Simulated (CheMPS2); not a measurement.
# A workflow on KCl (SMILES [Cl][K]), part 3 of 4

CheMPS2 1.8.12.

## 4. A single-point energy at DMRG/STO-6G (ground state) (run 6)

prepare.py

```python
from pyscf import ao2mo, gto, mcscf, scf
from pyscf.tools import fcidump

geom = """
Cl     2.07440906    -0.73633178     1.04532090
K     -2.07440906     0.73633178    -1.04532090
"""
mol = gto.M(
    atom=geom,
    basis="sto-6g",
    unit="bohr",
    spin=0,
    verbose=3,
)
print("nao = %d" % (mol.nao))
mf = scf.RHF(mol)
mf.conv_tol = 1e-10
mf.max_cycle = 200
mf.kernel()
if not mf.converged:
    mf = mf.newton().run(mf.mo_coeff, mf.mo_occ)
print("E(HF) = %.10f" % (mf.e_tot))
# write the integrals of the correlated orbitals
cas = mcscf.CASCI(mf, 12, 16)
h1, ecore = cas.get_h1eff()
fcidump.from_integrals("FCIDUMP", h1, cas.get_h2eff(), 12, 16, nuc=ecore, ms=0)
```

chemps2.input

```
FCIDUMP = FCIDUMP
GROUP = 0
MULTIPLICITY = 1
NELECTRONS = 16
IRREP = 0
EXCITATION = 0
SWEEP_STATES = 37, 75, 75
SWEEP_ENERGY_CONV = 1e-04, 1e-04, 1e-06
SWEEP_MAX_SWEEPS = 3, 4, 6
SWEEP_NOISE_PREFAC = 0.05, 0.005, 0.0
SWEEP_DVDSON_RTOL = 3e-04, 3e-04, 3e-05
NOCC = 0
NACT = 12
NVIR = 0
MOLCAS_FIEDLER = TRUE
PRINT_CORR = TRUE
TMP_FOLDER = .
```

Run with:

```bash
$ python prepare.py && chemps2 --file=chemps2.input
```

The log of the run:

```text
$ python prepare.py
nao = 22
converged SCF energy = -1055.28213083844
E(HF) = -1055.2821308384

$ chemps2 --file=chemps2.input

Running chemps2 version 1.8.12 () with the following options:

   FCIDUMP            = FCIDUMP
   GROUP              = c1
   MULTIPLICITY       = 1
   NELECTRONS         = 16
   IRREP              = A
   EXCITATION         = 0
   SWEEP_STATES       = [ 37 ; 75 ; 75 ]
   SWEEP_ENERGY_CONV  = [ 0.0001 ; 0.0001 ; 1e-06 ]
   SWEEP_MAX_SWEEPS   = [ 3 ; 4 ; 6 ]
   SWEEP_NOISE_PREFAC = [ 0.05 ; 0.005 ; 0 ]
   SWEEP_DVDSON_RTOL  = [ 0.0003 ; 0.0003 ; 3e-05 ]
   NOCC               = [ 0 ]
   NACT               = [ 12 ]
   NVIR               = [ 0 ]
   MOLCAS_2RDM        =
   MOLCAS_3RDM        =
   MOLCAS_F4RDM       =
   MOLCAS_FOCK        =
   MOLCAS_FIEDLER     = TRUE
   MOLCAS_MPS         = FALSE
   MOLCAS_STATE_AVG   = FALSE
   PRINT_CORR         = TRUE
   TMP_FOLDER         = .

CheMPS2::Hamiltonian : Reading FCIDUMP file FCIDUMP
CheMPS2::Hamiltonian : Finished reading FCIDUMP file FCIDUMP
   EdmistonRuedenberg::FiedlerGlobal : Cost function at start = 57.1697867820628
   EdmistonRuedenberg::FiedlerGlobal : Cost function at end   = 28.7431507101084
   EdmistonRuedenberg::FiedlerGlobal : Reordering = [ 6, 7, 4, 5, 11, 1, 8, 9, 10, 0, 2, 3 ].

   CheMPS2: a spin-adapted implementation of DMRG for ab initio quantum chemistry

   Stats: nIt(DAVIDSON) = 16
Energy at sites (10, 11) is -1050.63772812553
   Stats: nIt(DAVIDSON) = 18
Energy at sites (9, 10) is -1052.35336112441
   Stats: nIt(DAVIDSON) = 18
Energy at sites (8, 9) is -1052.86465645662
   Stats: nIt(DAVIDSON) = 13
Energy at sites (7, 8) is -1054.06400979658
   Stats: nIt(DAVIDSON) = 13
Energy at sites (6, 7) is -1054.34508736139
   Stats: nIt(DAVIDSON) = 13
Energy at sites (5, 6) is -1054.46013138026
   Stats: nIt(DAVIDSON) = 17
Energy at sites (4, 5) is -1055.25883033455
   Stats: nIt(DAVIDSON) = 7
Energy at sites (3, 4) is -1055.26300631703
   Stats: nIt(DAVIDSON) = 4
Energy at sites (2, 3) is -1055.26231124297
   Stats: nIt(DAVIDSON) = 1
Energy at sites (1, 2) is -1055.26231124297
******************************************************************
***  Information on left sweep 0 of instruction 0:
***     Elapsed wall time        = 2.064486 seconds
***     Minimum energy           = -1055.26300631703
***     Maximum discarded weight = 0
******************************************************************
   Stats: nIt(DAVIDSON) = 1
Energy at sites (0, 1) is -1055.26231124297
   Stats: nIt(DAVIDSON) = 1
Energy at sites (1, 2) is -1055.26231124297
   Stats: nIt(DAVIDSON) = 1
Energy at sites (2, 3) is -1055.26231124297
   Stats: nIt(DAVIDSON) = 6
Energy at sites (3, 4) is -1055.26300633858
   Stats: nIt(DAVIDSON) = 4
Energy at sites (4, 5) is -1055.26319307005
   Stats: nIt(DAVIDSON) = 5
Energy at sites (5, 6) is -1055.26480561367
   Stats: nIt(DAVIDSON) = 3
Energy at sites (6, 7) is -1055.26480462021
   Stats: nIt(DAVIDSON) = 6
Energy at sites (7, 8) is -1055.30317427045
   Stats: nIt(DAVIDSON) = 1
Energy at sites (8, 9) is -1055.30317110945
   Stats: nIt(DAVIDSON) = 1
Energy at sites (9, 10) is -1055.30317110945
******************************************************************
***  Information on right sweep 0 of instruction 0:
***     Elapsed wall time        = 0.554371 seconds
***     Minimum energy           = -1055.30317427045
***     Maximum discarded weight = 4.08213920895562e-06
***     Energy difference with respect to previous leftright sweep = 1055.30317110945
******************************************************************
[... 10 site updates ...]
******************************************************************
***  Information on left sweep 1 of instruction 0:
***     Elapsed wall time        = 0.28789 seconds
***     Minimum energy           = -1055.30320293142
***     Maximum discarded weight = 6.12010298261019e-06
******************************************************************
[... 10 site updates ...]
******************************************************************
***  Information on right sweep 1 of instruction 0:
***     Elapsed wall time        = 0.283649 seconds
***     Minimum energy           = -1055.30320317254
***     Maximum discarded weight = 5.69063408479583e-06
***     Energy difference with respect to previous leftright sweep = 1.67172806868621e-05
******************************************************************
***  Information on completed instruction 0:
***     The reduced virtual dimension DSU(2)               = 37
***     The total number of reduced MPS variables          = 3737
***     Minimum energy encountered during all instructions = -1055.30320317254
***     Minimum energy encountered during the last sweep   = -1055.30320317254
***     Maximum discarded weight during the last sweep     = 5.69063408479583e-06
******************************************************************
[... 10 site updates ...]
******************************************************************
***  Information on left sweep 0 of instruction 1:
***     Elapsed wall time        = 0.418077 seconds
***     Minimum energy           = -1055.30325584702
***     Maximum discarded weight = 2.13529019786666e-07
******************************************************************
[... 10 site updates ...]
******************************************************************
***  Information on right sweep 0 of instruction 1:
***     Elapsed wall time        = 0.476599 seconds
***     Minimum energy           = -1055.30329939867
***     Maximum discarded weight = 6.06422038633411e-07
***     Energy difference with respect to previous leftright sweep = 0.000110177025590019
******************************************************************
[... 10 site updates ...]
******************************************************************
***  Information on left sweep 1 of instruction 1:
***     Elapsed wall time        = 0.496536 seconds
***     Minimum energy           = -1055.30330459753
***     Maximum discarded weight = 6.14617229663613e-07
******************************************************************
[... 10 site updates ...]
******************************************************************
***  Information on right sweep 1 of instruction 1:
***     Elapsed wall time        = 0.451157 seconds
***     Minimum energy           = -1055.30331014228
***     Maximum discarded weight = 7.33214007345759e-07
***     Energy difference with respect to previous leftright sweep = 9.8038979103876e-06
******************************************************************
***  Information on completed instruction 1:
***     The reduced virtual dimension DSU(2)               = 75
***     The total number of reduced MPS variables          = 11826
***     Minimum energy encountered during all instructions = -1055.30331014228
***     Minimum energy encountered during the last sweep   = -1055.30331014228
***     Maximum discarded weight during the last sweep     = 7.33214007345759e-07
******************************************************************
[... 10 site updates ...]
******************************************************************
***  Information on left sweep 0 of instruction 2:
***     Elapsed wall time        = 0.657511 seconds
***     Minimum energy           = -1055.30331014929
***     Maximum discarded weight = 7.33567300353426e-07
******************************************************************
[... 10 site updates ...]
******************************************************************
***  Information on right sweep 0 of instruction 2:
***     Elapsed wall time        = 0.642762 seconds
***     Minimum energy           = -1055.30331028962
***     Maximum discarded weight = 7.33872906326762e-07
***     Energy difference with respect to previous leftright sweep = 1.39163603307679e-07
******************************************************************
***  Information on completed instruction 2:
***     The reduced virtual dimension DSU(2)               = 75
***     The total number of reduced MPS variables          = 11779
***     Minimum energy encountered during all instructions = -1055.30331028962
***     Minimum energy encountered during the last sweep   = -1055.30331028962
***     Maximum discarded weight during the last sweep     = 7.33872906326762e-07
******************************************************************
********************************************
***  2-RDM and Correlations calculation  ***
********************************************
   N(N-1)                     = 240
   Double trace of DMRG 2-RDM = 240
   Econst + 0.5 * trace(2DM-A * Ham) = -1055.30330794682
   NOON of irrep A = [ 1.99983222457022 , 1.99897494725194 , 1.99828757770268 , 1.99828738596847 , 1.99636509414635 , 1.99561645127871 , 1.99561634681206 , 1.98712395223873 , 0.0138335791235319 , 0.00602108950303726 , 0.0060208369755775 , 0.00402051442869318 ].
   Single-orbital entropies (Hamiltonian index order is used!) = [ 0.0101734589701246 , 0.0229122129661678 , 0.0267447776076165 , 0.0267456230245977 , 0.00804798864150194 , 0.0664832279698733 , 0.0169265244201881 , 0.0169305047862205 , 0.0587704093656469 , 0.0396930243029589 , 0.0396907134551385 , 0.0540128984264826 ].
   Idistance(0) = 0.344553502818229
   Idistance(1) = 1.0701624146449
   Idistance(2) = 4.52250081368083
***************************************************
***  Timing information 2-RDM and Correlations  ***
***************************************************
***     Elapsed wall time        = 0.262678 seconds
***************************************************
--------------------------------------------------------
Spin correlation function = 4 * ( < S_i^z S_j^z > - < S_i^z > * < S_j^z > )
Hamiltonian index order is used!

   Columns 1 to 8

    0.001082   -0.000183   -0.000192   -0.000192   -0.000013   -0.000015   -0.000002   -0.000002
   -0.000183    0.002469   -0.000214   -0.000214   -0.000060   -0.000033    0.000002    0.000002
   -0.000192   -0.000214    0.002847   -0.000255   -0.000013    0.000042    0.000001   -0.000020
   -0.000192   -0.000214   -0.000255    0.002847   -0.000013    0.000042   -0.000020    0.000001
   -0.000013   -0.000060   -0.000013   -0.000013    0.000816   -0.000356   -0.000030   -0.000030
   -0.000015   -0.000033    0.000042    0.000042   -0.000356    0.005892   -0.000209   -0.000209
   -0.000002    0.000002    0.000001   -0.000020   -0.000030   -0.000209    0.001996   -0.000023
   -0.000002    0.000002   -0.000020    0.000001   -0.000030   -0.000209   -0.000023    0.001996
   -0.000724   -0.000610    0.000084    0.000084    0.000027   -0.003419    0.000082    0.000082
    0.000115    0.000170   -0.002330   -0.000049    0.000030    0.000066   -0.000055   -0.001858
    0.000115    0.000170   -0.000049   -0.002330    0.000030    0.000066   -0.001858   -0.000055
    0.000010   -0.001497    0.000098    0.000098   -0.000386   -0.001866    0.000115    0.000115

   Columns 9 to 12

   -0.000724    0.000115    0.000115    0.000010
   -0.000610    0.000170    0.000170   -0.001497
    0.000084   -0.002330   -0.000049    0.000098
    0.000084   -0.000049   -0.002330    0.000098
    0.000027    0.000030    0.000030   -0.000386
   -0.003419    0.000066    0.000066   -0.001866
    0.000082   -0.000055   -0.001858    0.000115
    0.000082   -0.001858   -0.000055    0.000115
    0.007177   -0.000322   -0.000322   -0.002140
   -0.000322    0.004800   -0.000275   -0.000292
   -0.000322   -0.000275    0.004800   -0.000292
   -0.002140   -0.000292   -0.000292    0.006038

--------------------------------------------------------
Spin-flip correlation function = < S_i^+ S_j^- > + < S_i^- S_j^+ >
Hamiltonian index order is used!

   Columns 1 to 8

    0.001082   -0.000183   -0.000192   -0.000192   -0.000013   -0.000015   -0.000002   -0.000002
   -0.000183    0.002469   -0.000214   -0.000214   -0.000060   -0.000033    0.000002    0.000002
   -0.000192   -0.000214    0.002847   -0.000255   -0.000013    0.000042    0.000001   -0.000020
   -0.000192   -0.000214   -0.000255    0.002847   -0.000013    0.000042   -0.000020    0.000001
   -0.000013   -0.000060   -0.000013   -0.000013    0.000816   -0.000356   -0.000030   -0.000030
   -0.000015   -0.000033    0.000042    0.000042   -0.000356    0.005892   -0.000209   -0.000209
   -0.000002    0.000002    0.000001   -0.000020   -0.000030   -0.000209    0.001996   -0.000023
   -0.000002    0.000002   -0.000020    0.000001   -0.000030   -0.000209   -0.000023    0.001996
   -0.000724   -0.000610    0.000084    0.000084    0.000027   -0.003419    0.000082    0.000082
    0.000115    0.000170   -0.002330   -0.000049    0.000030    0.000066   -0.000055   -0.001858
    0.000115    0.000170   -0.000049   -0.002330    0.000030    0.000066   -0.001858   -0.000055
    0.000010   -0.001497    0.000098    0.000098   -0.000386   -0.001866    0.000115    0.000115

   Columns 9 to 12

   -0.000724    0.000115    0.000115    0.000010
   -0.000610    0.000170    0.000170   -0.001497
    0.000084   -0.002330   -0.000049    0.000098
    0.000084   -0.000049   -0.002330    0.000098
    0.000027    0.000030    0.000030   -0.000386
   -0.003419    0.000066    0.000066   -0.001866
    0.000082   -0.000055   -0.001858    0.000115
    0.000082   -0.001858   -0.000055    0.000115
    0.007177   -0.000322   -0.000322   -0.002140
   -0.000322    0.004800   -0.000275   -0.000292
   -0.000322   -0.000275    0.004800   -0.000292
   -0.002140   -0.000292   -0.000292    0.006038

--------------------------------------------------------
Density correlation function = < n_i n_j > - < n_i > * < n_j >
Hamiltonian index order is used!

   Columns 1 to 8

    0.001451    0.000306    0.000364    0.000364    0.000022    0.000013    0.000005    0.000005
    0.000306    0.004256    0.000964    0.000965    0.000061    0.000123    0.000016    0.000016
    0.000364    0.000964    0.005333    0.001160    0.000075    0.000227    0.000032    0.000014
    0.000364    0.000965    0.001160    0.005333    0.000075    0.000227    0.000014    0.000032
    0.000022    0.000061    0.000075    0.000075    0.001149    0.000449    0.000065    0.000065
    0.000013    0.000123    0.000227    0.000227    0.000449    0.021857    0.001518    0.001518
    0.000005    0.000016    0.000032    0.000014    0.000065    0.001518    0.002444    0.000225
    0.000005    0.000016    0.000014    0.000032    0.000065    0.001518    0.000225    0.002445
   -0.001281   -0.001734   -0.000835   -0.000835   -0.000491   -0.011657   -0.000824   -0.000824
   -0.000448   -0.000999   -0.004817   -0.001572   -0.000143   -0.001801   -0.000335   -0.002225
   -0.000448   -0.000999   -0.001572   -0.004817   -0.000143   -0.001801   -0.002225   -0.000335
   -0.000355   -0.002975   -0.000946   -0.000946   -0.001184   -0.010672   -0.000935   -0.000935

   Columns 9 to 12

   -0.001281   -0.000448   -0.000448   -0.000355
   -0.001734   -0.000999   -0.000999   -0.002975
   -0.000835   -0.004817   -0.001572   -0.000946
   -0.000835   -0.001572   -0.004817   -0.000946
   -0.000491   -0.000143   -0.000143   -0.001184
   -0.011657   -0.001801   -0.001801   -0.010672
   -0.000824   -0.000335   -0.002225   -0.000935
   -0.000824   -0.002225   -0.000335   -0.000935
    0.013056    0.001491    0.001491    0.002442
    0.001491    0.007653    0.001449    0.001746
    0.001491    0.001449    0.007653    0.001746
    0.002442    0.001746    0.001746    0.013014

--------------------------------------------------------
Singlet diradical correlation function = < d_i,up d_j,down > + < d_i,down d_j,up > - < d_i,up > * < d_j,down > - < d_i,down > * < d_j,up >
Hamiltonian index order is used!

   Columns 1 to 8

   -0.000001    0.000243    0.000275    0.000275    0.000018    0.000017    0.000003    0.000003
    0.000243   -0.000003    0.000576    0.000576    0.000061    0.000074    0.000006    0.000006
    0.000275    0.000576   -0.000004    0.000690    0.000044    0.000085    0.000014    0.000018
    0.000275    0.000576    0.000690   -0.000004    0.000044    0.000085    0.000018    0.000014
    0.000018    0.000061    0.000044    0.000044   -0.000000    0.000402    0.000047    0.000047
    0.000017    0.000074    0.000085    0.000085    0.000402   -0.000017    0.000797    0.000797
    0.000003    0.000006    0.000014    0.000018    0.000047    0.000797   -0.000002    0.000121
    0.000003    0.000006    0.000018    0.000014    0.000047    0.000797    0.000121   -0.000002
    0.000802    0.000738    0.000301    0.000301    0.000124    0.003544    0.000327    0.000327
    0.000124    0.000390    0.002417    0.000597    0.000054    0.000761    0.000179    0.001874
    0.000124    0.000390    0.000597    0.002417    0.000054    0.000761    0.001873    0.000179
    0.000121    0.001599    0.000394    0.000394    0.000422    0.002010    0.000335    0.000335

   Columns 9 to 12

    0.000802    0.000124    0.000124    0.000121
    0.000738    0.000390    0.000390    0.001599
    0.000301    0.002417    0.000597    0.000394
    0.000301    0.000597    0.002417    0.000394
    0.000124    0.000054    0.000054    0.000422
    0.003544    0.000761    0.000761    0.002010
    0.000327    0.000179    0.001873    0.000335
    0.000327    0.001874    0.000179    0.000335
   -0.000026    0.000869    0.000869    0.002283
    0.000869   -0.000012    0.000835    0.000977
    0.000869    0.000835   -0.000012    0.000977
    0.002283    0.000977    0.000977   -0.000018

--------------------------------------------------------
Two-orbital mutual information = 0.5 * ( s1(i) + s1(j) - s2(i,j) ) * ( 1 - delta(i,j) )
Hamiltonian index order is used!

   Columns 1 to 8

    0           0.000945    0.000841    0.000841    0.000050    0.000125    0.000018    0.000018
    0.000945    0           0.002096    0.002096    0.000226    0.000255    0.000013    0.000013
    0.000841    0.002096    0           0.002566    0.000106    0.000245    0.000022    0.000115
    0.000841    0.002096    0.002566    0           0.000106    0.000245    0.000208    0.000022
    0.000050    0.000226    0.000106    0.000106    0           0.002005    0.000119    0.000119
    0.000125    0.000255    0.000245    0.000245    0.002005    0           0.003249    0.003250
    0.000018    0.000013    0.000022    0.000208    0.000119    0.003249    0           0.000364
    0.000018    0.000013    0.000115    0.000022    0.000119    0.003250    0.000364    0
    0.003059    0.002831    0.001185    0.001185    0.000732    0.026754    0.001285    0.001285
    0.000843    0.001864    0.012580    0.002691    0.000202    0.002884    0.000469    0.007383
    0.000843    0.001864    0.002688    0.012603    0.000202    0.002883    0.007369    0.000467
    0.000496    0.006767    0.001508    0.001508    0.002275    0.018235    0.001604    0.001604

   Columns 9 to 12

    0.003059    0.000843    0.000843    0.000496
    0.002831    0.001864    0.001864    0.006767
    0.001185    0.012580    0.002688    0.001508
    0.001185    0.002691    0.012603    0.001508
    0.000732    0.000202    0.000202    0.002275
    0.026754    0.002884    0.002883    0.018235
    0.001285    0.000469    0.007369    0.001604
    0.001285    0.007383    0.000467    0.001604
    0           0.002316    0.002316    0.008708
    0.002316    0           0.002521    0.002995
    0.002316    0.002521    0           0.002994
    0.008708    0.002995    0.002994    0

--------------------------------------------------------
```

It took 8 s on 1 thread of Arm Neoverse V1, shared host; peak memory 0.1 GiB.

Runs 7 to 13 aren't shown in full; the table further down has their settings and results.

(Continued in part 4 of 4.)
